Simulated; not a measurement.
# BePd: lattice vibrations and screening

Method: DFT PBE, scalar-relativistic, plane waves, PAW.

## Step 1: The system as given

Symmetry: Pm-3m, No. 221, cubic system. The conventional cell has a = 2.829 Å, b = 2.829 Å, c = 2.829 Å, α = 90.00°, β = 90.00°, γ = 90.00°. Be (site symmetry m-3m) has 8 Pd at 2.45 Å as nearest neighbours. Around Pd (site symmetry m-3m) lie 8 Be at 2.45 Å.

As a file:

```cif
data_structure
_symmetry_space_group_name_H-M 'Pm-3m'
_symmetry_Int_Tables_number 221
_cell_length_a 2.8288
_cell_length_b 2.8288
_cell_length_c 2.8288
_cell_angle_alpha 90.000
_cell_angle_beta 90.000
_cell_angle_gamma 90.000
_cell_volume 22.64
loop_
_atom_site_label
_atom_site_type_symbol
_atom_site_symmetry_multiplicity
_atom_site_Wyckoff_symbol
_atom_site_fract_x
_atom_site_fract_y
_atom_site_fract_z
_atom_site_occupancy
Be1 Be 1 a 0.00000 0.00000 0.00000 1
Pd1 Pd 1 b 0.50000 0.50000 0.50000 1
```

This cell was relaxed beforehand with the same method: volume 11.32 Å³/atom, gap on the mesh none (metal).

## Step 2: A stricter relaxation, with the smearing for a metal

Response functions are second derivatives at a minimum, so forces and stress are first brought close to zero on the mesh and occupations that the response runs use.

File input.yaml:

```yaml
crystal:
  lattice:
    - [2.8287553141, 0.0, 0.0]
    - [0.0, 2.8287553141, 0.0]
    - [0.0, 0.0, 2.8287553141]
  atoms:
    - { symbol: Be, position: [0.0, 0.0, 0.0] }
    - { symbol: Pd, position: [0.5, 0.5, 0.5] }
basis:
  ecutwfc: 420
kpoints:
  mp_grid: { grid: [14, 14, 14] }
hamiltonian:
  xc: pbe
scf:
  occupations: { method: fermi_dirac, width: 0.15 }
output:
  forces: true
  stress: true
  eigenvalues: true
relax:
  adjacent_minimum: "off"
  f_tol: 0.001
  max_steps: 60
  cell: { stress_tol: 0.01 }
```

On the command line:

```
$ dft run input.yaml --threads 1 --pin off --max-ram 2560MiB --backend cpu --events-out ev --progress --plain --runs-dir out
```

Q: Estimate wall time and peak memory on 1 thread of Intel Xeon Platinum 8175M at 2.50GHz (Skylake/Cascade Lake), shared host.

About 14 s, with a peak of 0.47 GiB.
